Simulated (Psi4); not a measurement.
**ICl (iodine monochloride): B3LYP/def2-TZVPD (core potential, sweep point 8)**

Aim: the vertical singlet–triplet gap of ICl (iodine monochloride) at B3LYP/def2-TZVPD (core potential, sweep point 8), from 2 runs. 

The results are computed with Psi4 1.11.

4 further runs of the same task are left out: 4 set aside as unsound or not needed.

**What is known from experiment.**

All values here are compiled ones from reference works and refer to the gas.

Thermochemistry gives a small positive enthalpy of formation from the elements. At 298 K it is 17.5 ± 0.1 kJ/mol [2], and another compilation has a standard value of 4.25 kcal/mol [1], about 18 kJ/mol. At 0 K the values are 19.1 ± 0.1 kJ/mol [2] and 4.574 ± 0.025 kcal/mol [3], which agree within their uncertainties. The reference state of iodine is the crystal, so a calculated formation enthalpy also needs the energy of solid iodine; the dissociation energy avoids this.

For dissociation into atoms, compiled thermochemical data give 49.6 kcal/mol at 298 K [4]. This is slightly low for that temperature, where the usual value is a little over 50 kcal/mol. Other compilations give an experimental bond energy of 50.5 kcal/mol [5] and a dissociation energy of 2.16 eV [6], about 50 kcal/mol. A static calculation without spin-orbit coupling overestimates the dissociation energy by roughly 0.35 eV, mostly because it misses the fine-structure lowering of the free iodine atom, and by a further 0.02 eV or so if zero-point energy is omitted.

Ionisation of the molecule requires 10.088 ± 0.01 eV [2].

For the bond length, a compilation based mainly on molecular spectroscopy gives 2.32 Å [7], and another gives 2.3207 Å [8].

Hyperfine structure in the microwave rotational spectrum gives a ³⁵Cl quadrupole coupling constant, eQq/h, of −82.5 MHz [10]; the same magnitude appears in a second compilation [9]. This is an older result, and later work gives about −86 MHz. For ¹²⁷I the compiled magnitude is 2944 MHz [9], also an old value, with later measurements slightly smaller.

Sources

[1] a printed reference work, on standard formation enthalpies of inorganic substances
[2] a printed reference work, on gas-phase ionization energies and ion thermochemistry of chlorine compounds
[3] a printed reference work, on enthalpies of formation of small gas molecules
[4] a printed reference work, on bond dissociation energies of gaseous molecules
[5] a printed reference work, on polar covalence and bond energies of gaseous halides
[6] a printed reference work, on electron affinities and diatomic molecule dissociation energies
[7] a printed reference work, on bond energies and bond lengths of simple molecules
[8] a printed reference work, on bond force constants and lengths of diatomic molecules
[9] a printed reference work, on nuclear quadrupole coupling in diatomic halides
[10] a printed reference work, on nuclear quadrupole coupling constants and chemical bonding

This is context; the session makes no direct comparison.

### 1 Starting point

ICl has 2 atoms, charge 0, and is taken as a singlet. As SMILES, `ClI`. The shape is that of a GFN2-xTB optimisation.

Bond lengths: Cl1–I2 2.307 Å.

### 2 A single-point energy at B3LYP/def2-TZVPD (core potential, sweep point 8)

job.in reads:

```
memory 1600 MB

molecule system {
  0 1
  Cl     0.00000000     0.00000000     0.00000000
  I      0.00000000     0.00000000     4.35869110
  units au
  symmetry c1
}

set {
  basis                def2-TZVPD
  reference            rks
  puream               true
  scf_type             pk
  dft_radial_points    250
  dft_spherical_points 1202
}

result, w = energy("b3lyp", return_wfn=True)
print_variables()
```

Started as:

```bash
psi4 -i job.in -o job.out -n 1
```

job.out:

```text
Psi4 1.11 release

   => Loading Basis Set <=

    Name: DEF2-TZVPD
    Role: ORBITAL
    Keyword: BASIS

    !!!  WARNING: ECP capability is in beta. Please check occupations closely.  !!!

         ---------------------------------------------------------
                                   SCF
                              RKS Reference
                        1 Threads,   1525 MiB Core
         ---------------------------------------------------------

  ==> Geometry <==

    Molecular point group: c1
    Full point group: C_inf_v

    Geometry (in Bohr), charge = 0, multiplicity = 1:

       Center              X                  Y                   Z               Mass
    ------------   -----------------  -----------------  -----------------  -----------------
         CL           0.000000000000     0.000000000000    -3.417100338484    34.968852682000
         I            0.000000000000     0.000000000000     0.941590761516   126.904471900000

  Running in c1 symmetry.

  Rotational constants: A = ************  B =      0.11558  C =      0.11558 [cm^-1]
  Rotational constants: A = ************  B =   3465.13155  C =   3465.13155 [MHz]
  Nuclear repulsion =   97.506336248512781

  Charge       = 0
  Multiplicity = 1
  Electrons    = 42
  Nalpha       = 21
  Nbeta        = 21

  ==> Algorithm <==

  SCF Algorithm Type is PK.
  DIIS enabled.
  MOM disabled.
  Fractional occupation disabled.
  Guess Type is SAD.
  Energy threshold   = 1.00e-06
  Density threshold  = 1.00e-06
  Integral threshold = 1.00e-12

  ==> Primary Basis <==

  Basis Set: DEF2-TZVPD
    Blend: DEF2-TZVPD
    Number of shells: 35
    Number of basis functions: 105
    Number of Cartesian functions: 121
    Spherical Harmonics?: true
    Max angular momentum: 3

  Core potential: DEF2-TZVPD
    Number of shells: 4
    Number of ECP primitives: 29
    Number of ECP core electrons: 28
    Max angular momentum: 3

  ==> DFT Potential <==

   => LibXC <=

    Version 7.1.2

   => Composite Functional: B3LYP <=

    B3LYP Hyb-GGA Exchange-Correlation Functional

    Deriv               =              1
    GGA                 =           TRUE
    Meta                =          FALSE

    Exchange Hybrid     =           TRUE
    MP2 Hybrid          =          FALSE

   => Exchange Functionals <=

    0.0800   Slater exchange
    0.7200         Becke 88

   => Exact (HF) Exchange <=

    0.2000               HF

   => Correlation Functionals <=

    0.1900   Vosko, Wilk & Nusair (VWN5_RPA)
    0.8100   Lee, Yang & Parr

   => LibXC Density Thresholds  <==

    XC_HYB_GGA_XC_B3LYP:  1.00E-15

   => Molecular Quadrature <=

    Radial Scheme          =       TREUTLER
    Pruning Scheme         =           NONE
    Nuclear Scheme         =       TREUTLER

    Blocking Scheme        =         OCTREE
    BS radius alpha        =              1
    Pruning alpha          =              1
    Radial Points          =            250
    Spherical Points       =           1202
    Total Points           =         579934
    Total Blocks           =           4475
    Max Points             =            256
    Max Functions          =            100
    Weights Tolerance      =       1.00E-15

  ==> Integral Setup <==

  Using in-core PK algorithm.
   Calculation information:
      Number of atoms:                   2
      Number of AO shells:              35
      Number of primitives:             64
      Number of atomic orbitals:       121
      Number of basis functions:       105

      Integral cutoff                 1.00e-12
      Number of threads:                 1

  Performing in-core PK
  Using 30974790 doubles for integral storage.
  We computed 185398 shell quartets total.
  Whereas there are 198765 unique shell quartets.

  ==> DiskJK: Disk-Based J/K Matrices <==

    J tasked:                  Yes
    K tasked:                  Yes
    wK tasked:                  No
    Memory [MiB]:              927
    Schwarz Cutoff:          1E-12

  Cached 14.3% of DFT collocation blocks in 0.185 [GiB].

  Minimum eigenvalue in the overlap matrix is 2.1889111870E-03.
  Reciprocal condition number of the overlap matrix is 4.6486950971E-04.
    Using symmetric orthogonalization.

  ==> Pre-Iterations <==

  SCF Guess: Superposition of Atomic Densities via on-the-fly atomic UHF (no occupation information).

   -------------------------
    Irrep   Nso     Nmo
   -------------------------
     A        105     105
   -------------------------
    Total     105     105
   -------------------------

  ==> Iterations <==

                        Total Energy        Delta E     RMS |[F,P]|

   @RKS iter SAD:  -755.92969963813050   -7.55930e+02   0.00000e+00
   @RKS iter   1:  -757.33139687900518   -1.40170e+00   1.11963e-02 DIIS/ADIIS
   @RKS iter   2:  -755.29825296474655    2.03314e+00   1.71679e-02 DIIS/ADIIS
   @RKS iter   3:  -757.99121704008314   -2.69296e+00   2.31026e-03 DIIS/ADIIS
   @RKS iter   4:  -758.00451416290537   -1.32971e-02   2.10860e-03 DIIS/ADIIS
   @RKS iter   5:  -758.02746358583522   -2.29494e-02   5.58966e-04 DIIS/ADIIS
   @RKS iter   6:  -758.02911814725019   -1.65456e-03   1.51824e-04 DIIS/ADIIS
   @RKS iter   7:  -758.02926022973702   -1.42082e-04   3.18229e-05 DIIS
   @RKS iter   8:  -758.02926338065731   -3.15092e-06   9.65313e-06 DIIS
   @RKS iter   9:  -758.02926378287214   -4.02215e-07   2.18621e-06 DIIS
   @RKS iter  10:  -758.02926381967904   -3.68069e-08   2.37297e-07 DIIS
  Energy and wave function converged.

  ==> Post-Iterations <==

   Electrons on quadrature grid:
      Ntotal   =   41.9999999937 ; deviation = -6.305e-09

    Orbital Energies [Eh]
    ---------------------

    Doubly Occupied:

       1A   -101.553302     2A     -9.484264     3A     -7.247170
       4A     -7.236490     5A     -7.236490     6A     -6.890512
       7A     -4.919613     8A     -4.900661     9A     -4.900661
      10A     -1.966740    11A     -1.960696    12A     -1.960695
      13A     -1.944648    14A     -1.944648    15A     -0.861276
      16A     -0.701243    17A     -0.427033    18A     -0.371696
      19A     -0.371696    20A     -0.278567    21A     -0.278567

    Virtual:

      22A     -0.135537    23A      0.008426    24A      0.021385
      25A      0.023696    26A      0.023696    27A      0.046333
      28A      0.070268    29A      0.070268    30A      0.075989
      31A      0.075989    32A      0.106794    33A      0.106794
      34A      0.151983    35A      0.156243    36A      0.195172
      37A      0.195172    38A      0.212870    39A      0.227311
      40A      0.227311    41A      0.246133    42A      0.246133
      43A      0.337697    44A      0.337697    45A      0.357424
      46A      0.370766    47A      0.370766    48A      0.375252
      49A      0.504423    50A      0.504423    51A      0.544162
      52A      0.580640    53A      0.584292    54A      0.584292
      55A      0.605948    56A      0.605948    57A      0.756363
      58A      0.830211    59A      0.830211    60A      0.838808
      61A      0.838808    62A      0.894637    63A      0.894637
      64A      0.908274    65A      1.079356    66A      1.174809
      67A      1.174809    68A      1.405697    69A      1.453423
      70A      1.453423    71A      1.486989    72A      1.486989
      73A      1.530898    74A      1.882551    75A      1.882551
      76A      1.935801    77A      1.935801    78A      1.946183
      79A      2.056673    80A      2.056673    81A      2.065558
      82A      2.065558    83A      2.147706    84A      2.147706
      85A      2.289383    86A      2.289383    87A      2.401972
      88A      2.551628    89A      3.006045    90A      3.006045
      91A      3.006963    92A      3.006963    93A      3.120409
      94A      3.120409    95A      3.461183    96A      4.245048
      97A     10.720260    98A     10.720260    99A     10.954030
     100A     24.883934   101A     34.474863   102A     34.474863
     103A     34.643582   104A     42.710486   105A    117.762425

    Final Occupation by Irrep:
              A
    DOCC [    21 ]
    NA   [    21 ]
    NB   [    21 ]

  @RKS Final Energy:  -758.02926381967904

   => Energetics <=

    Nuclear Repulsion Energy =             97.5063362485127811
    One-Electron Energy =               -1347.3070255113520943
    Two-Electron Energy =                 532.6139246504802713
    DFT Exchange-Correlation Energy =     -40.8424992073200244
    Empirical Dispersion Energy =           0.0000000000000000
    VV10 Nonlocal Energy =                  0.0000000000000000
    Total Energy =                       -758.0292638196790449

Computation Completed

Properties will be evaluated at   0.000000,   0.000000,   0.000000 [a0]

Properties computed using the SCF density matrix

 Multipole Moments:

 ------------------------------------------------------------------------------------
     Multipole            Electronic (a.u.)      Nuclear  (a.u.)        Total (a.u.)
 ------------------------------------------------------------------------------------

 L = 1.  Multiply by 2.5417464519 to convert [e a0] to [Debye]
 Dipole X            :         -0.0000258            0.0000000           -0.0000258
 Dipole Y            :         -0.0000103            0.0000000           -0.0000103
 Dipole Z            :         34.9884590          -34.5509367            0.4375223
 Magnitude           :                                                    0.4375223

 ------------------------------------------------------------------------------------

	total time  =         11 seconds =       0.18 minutes

  Variable Map:
  ----------------------------------------------------------------------------
  "CURRENT ENERGY"              =>    -758.029263819679
  "CURRENT REFERENCE ENERGY"    =>    -758.029263819679
  "DD SOLVATION ENERGY"         =>       0.000000000000
  "DFT FUNCTIONAL TOTAL ENERGY" =>    -758.029263819679
  "DFT TOTAL ENERGY"            =>    -758.029263819679
  "DFT VV10 ENERGY"             =>       0.000000000000
  "DFT XC ENERGY"               =>     -40.842499207320
  "GRID ELECTRONS ALPHA"        =>      20.999999996847
  "GRID ELECTRONS BETA"         =>      20.999999996847
  "GRID ELECTRONS TOTAL"        =>      41.999999993695
  "NUCLEAR REPULSION ENERGY"    =>      97.506336248513
  "ONE-ELECTRON ENERGY"         =>   -1347.307025511352
  "PCM POLARIZATION ENERGY"     =>       0.000000000000
  "PE ENERGY"                   =>       0.000000000000
  "SCF ITERATION ENERGY"        =>    -758.029263819679
  "SCF ITERATIONS"              =>      10.000000000000
  "SCF TOTAL ENERGY"            =>    -758.029263819679
  "TWO-ELECTRON ENERGY"         =>     532.613924650480
  "XC GRID RADIAL POINTS"       =>     250.000000000000
  "XC GRID SPHERICAL POINTS"    =>    1202.000000000000
  "XC GRID TOTAL POINTS"        =>  579934.000000000000

  Array Variable Map:
  ----------------------------------------------------------------------------
  "CURRENT DIPOLE"              =>      -0.000025843158 ... 0.437522298572 1 by 3
  "SCF DIPOLE"                  =>      -0.000025843158 ... 0.437522298572 1 by 3
  "SCF TOTAL ENERGIES"          =>    -755.929699638131 ... -758.029263819679 1 by 11

    Psi4 run time: 0:00:11.63
```

It took 12 s on 1 thread of AMD EPYC 9R45 (Zen 5), shared host; peak memory 0.7 GiB.

(Part 1 of 2 ends here.)
